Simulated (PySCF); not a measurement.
# C4H12Si (tetramethylsilane): r2SCAN/6-31G(d) (spherical functions)

Aim: the energy change on altering one bond length of C4H12Si (tetramethylsilane) at r2SCAN/6-31G* (spherical functions), from 2 runs. 

The calculation is run with PySCF 2.14.0.

**What is known from experiment.**

Tetramethylsilane, $\mathrm{Si(CH_3)_4}$: measured properties of the free molecule

Gas electron diffraction gives an Si–C bond length of $1.875\ \text{Å}$ [3], a compiled value. The compiled C–H bond dissociation enthalpy, for loss of H to form $\mathrm{(CH_3)_3SiCH_2}$, is $415.1 \pm 4.2\ \mathrm{kJ\,mol^{-1}}$ at $298\ \mathrm{K}$ [1]. Zero-point energy lowers it by some $30$–$40\ \mathrm{kJ\,mol^{-1}}$ relative to a difference of bare electronic energies, far more than the quoted uncertainty.

Photoelectron spectroscopy of the gas places the Si 2p level at a binding energy of $105.8\ \mathrm{eV}$ [4]. The geminal H–H coupling within a methyl group, from $^1\mathrm{H}$ NMR, is $^2J = -14.1\ \mathrm{Hz}$ [5]; it was probably measured in the liquid rather than the gas and, since the protons are equivalent, likely derived from an H–D coupling.

Photoionisation gives an appearance energy of $13.81 \pm 0.02\ \mathrm{eV}$ for $\mathrm{CH_5Si^+}$ formed with $\mathrm{C_2H_4}$ and $\mathrm{CH_3}$, approximately corrected for hot bands [2]. Because this fragmentation requires rearrangement, the figure is best treated as an upper limit to the reaction enthalpy.

Compiled activation energies for hydrogen abstraction come from Arrhenius fits to gas kinetics, and are not barrier heights on the potential surface. They are $7.2\ \mathrm{kcal\,mol^{-1}}$ for attack by $\mathrm{CF_3}$ and $11.4\ \mathrm{kcal\,mol^{-1}}$ for $\mathrm{C_2H_5}$ [6]. The value for $\mathrm{CH_3}$, $11.0\ \mathrm{kcal\,mol^{-1}}$, is an older determination, and others in the same compilation are lower, near $10\ \mathrm{kcal\,mol^{-1}}$ [6]; it is therefore doubtful.

Sources

[1] a printed reference work, on bond dissociation energies of polyatomic molecules
[2] a printed reference work, on ionization and appearance potentials of silicon compounds
[3] a printed reference work, on gas-phase molecular structures of organic and organometallic molecules
[4] a printed reference work, on core-level binding energies from photoelectron spectroscopy
[5] a printed reference work, on proton NMR spin systems and coupling constants
[6] a printed reference work, on gas-phase hydrogen abstraction by radicals from silanes

The runs below aren't set against these values.

**1. The system as given**

C4H12Si has 17 atoms, charge 0, and is taken as a singlet. As SMILES, `C[Si](C)(C)C`. The shape is that of a GFN2-xTB optimisation.

Bond lengths: C1–Si2 1.909 Å, Si2–C3 1.909 Å, Si2–C4 1.909 Å, Si2–C5 1.909 Å, C1–H6 1.086 Å, C1–H7 1.086 Å, C1–H8 1.086 Å, C3–H9 1.086 Å, C3–H10 1.086 Å, C3–H11 1.086 Å, C4–H12 1.086 Å, C4–H13 1.086 Å, C4–H14 1.086 Å, C5–H15 1.086 Å, C5–H16 1.086 Å, C5–H17 1.086 Å. Some angles: C1–Si2–C3 109.5°, C1–Si2–C4 109.4°, C1–Si2–C5 109.5°, C3–Si2–C4 109.4°, C3–Si2–C5 109.5°, C4–Si2–C5 109.6°, Si2–C1–H6 111.4°, Si2–C1–H7 111.4°, Si2–C1–H8 111.3°, Si2–C3–H9 111.4°.

**2. The energy at r2SCAN/6-31G(d) (spherical functions)**

The input, run.py:

```python
from pyscf import gto, dft

mol = gto.M(
    atom='''
C   -0.375850   0.872220  -1.655880
Si  -0.000640   0.000450   0.000860
C    1.650190   0.652030   0.704300
C    0.131420  -1.882010  -0.289990
C   -1.406410   0.358090   1.242380
H   -0.454890   1.947720  -1.529400
H   -1.311340   0.524280  -2.083490
H    0.405760   0.685710  -2.386350
H    1.900210   0.165480   1.642360
H    1.606810   1.720680   0.892120
H    2.470870   0.474510   0.015710
H    0.343690  -2.411910   0.633680
H    0.925640  -2.118230  -0.991930
H   -0.792050  -2.286070  -0.693810
H   -2.362380   0.000140   0.872070
H   -1.224050  -0.125960   2.197140
H   -1.506980   1.422890   1.430230
''',
    max_memory=1860,
    spin=0,
    verbose=3,
    basis='6-31g*',
)

mf = dft.RKS(mol)
mf.xc = 'r2scan'
mf.grids.level = 5
mf.conv_tol = 1e-10
mf.kernel()
if not mf.converged:
    mf = mf.newton().run(mf.mo_coeff, mf.mo_occ)

energy = mf.e_tot
print('E(%s) = %.9f' % ('R2SCAN', energy))
```

The run is started by

```sh
$ OMP_NUM_THREADS=1 python run.py
```

The log of the run:

```text
converged SCF energy = -449.021723011228
E(R2SCAN) = -449.021723011
```

Wall time 76 s (1 thread of Arm Neoverse V1, shared host); peak memory 0.57 GiB.

**3. The distorted shape at the same level**

The input, input.py:

```python
from pyscf import gto, dft

mol = gto.Mole()
mol.atom = '''
C     -0.430552     1.017418    -1.942274
Si    -0.055342     0.145648    -0.285534
C      1.595488     0.797228     0.417906
C      0.076718    -1.736812    -0.576384
C     -1.461112     0.503288     0.955986
H     -0.509592     2.092918    -1.815794
H     -1.366042     0.669478    -2.369884
H      0.351058     0.830908    -2.672744
H      1.845508     0.310678     1.355966
H      1.552108     1.865878     0.605726
H      2.416168     0.619708    -0.270684
H      0.288988    -2.266712     0.347286
H      0.870938    -1.973032    -1.278324
H     -0.846752    -2.140872    -0.980204
H     -2.417082     0.145338     0.585676
H     -1.224050    -0.125960     2.197140
H     -1.561682     1.568088     1.143836
'''
mol.verbose = 3
mol.max_memory = 1860
mol.spin = 0
mol.basis = '6-31g*'
mol.build()

ks = dft.RKS(mol)
ks.xc = 'r2scan'
ks.conv_tol = 1e-10
ks.grids.level = 5
ks.kernel()
if not ks.converged:
    ks = ks.newton().run(ks.mo_coeff, ks.mo_occ)

energy = ks.e_tot
print(f'total energy: {energy:.8f} hartree')
```

The run is started by

```sh
$ OMP_NUM_THREADS=1 python input.py
```

The log of the run:

```text
converged SCF energy = -448.987609284704
total energy: -448.98760928 hartree
```

Wall time 89 s (1 thread of Arm Neoverse V1, shared host); peak memory 0.57 GiB.

**4. Summary of results**

Level: r2SCAN/6-31G* (spherical functions).

```
                                                          quantity          value
                                         first shape: total energy  -449.02172 Eh
                                        first shape: dipole moment         0.00 D
                                          first shape: HOMO energy       -7.07 eV
                                          first shape: LUMO energy        2.13 eV
                                        first shape: HOMO–LUMO gap        9.20 eV
                                     distorted shape: total energy  -448.98761 Eh
                                    distorted shape: dipole moment         0.33 D
                                      distorted shape: HOMO energy       -7.06 eV
                                      distorted shape: LUMO energy        0.84 eV
                                    distorted shape: HOMO–LUMO gap        7.90 eV
energy change with the C5–H16 bond stretched from 1.086 to 1.412 Å       0.928 eV
```

What this shows: With the C5–H16 bond stretched from 1.086 to 1.412 Å the energy rises by 0.93 eV (21.4 kcal/mol). The first shape isn't relaxed at this level, so the change isn't measured from a minimum.
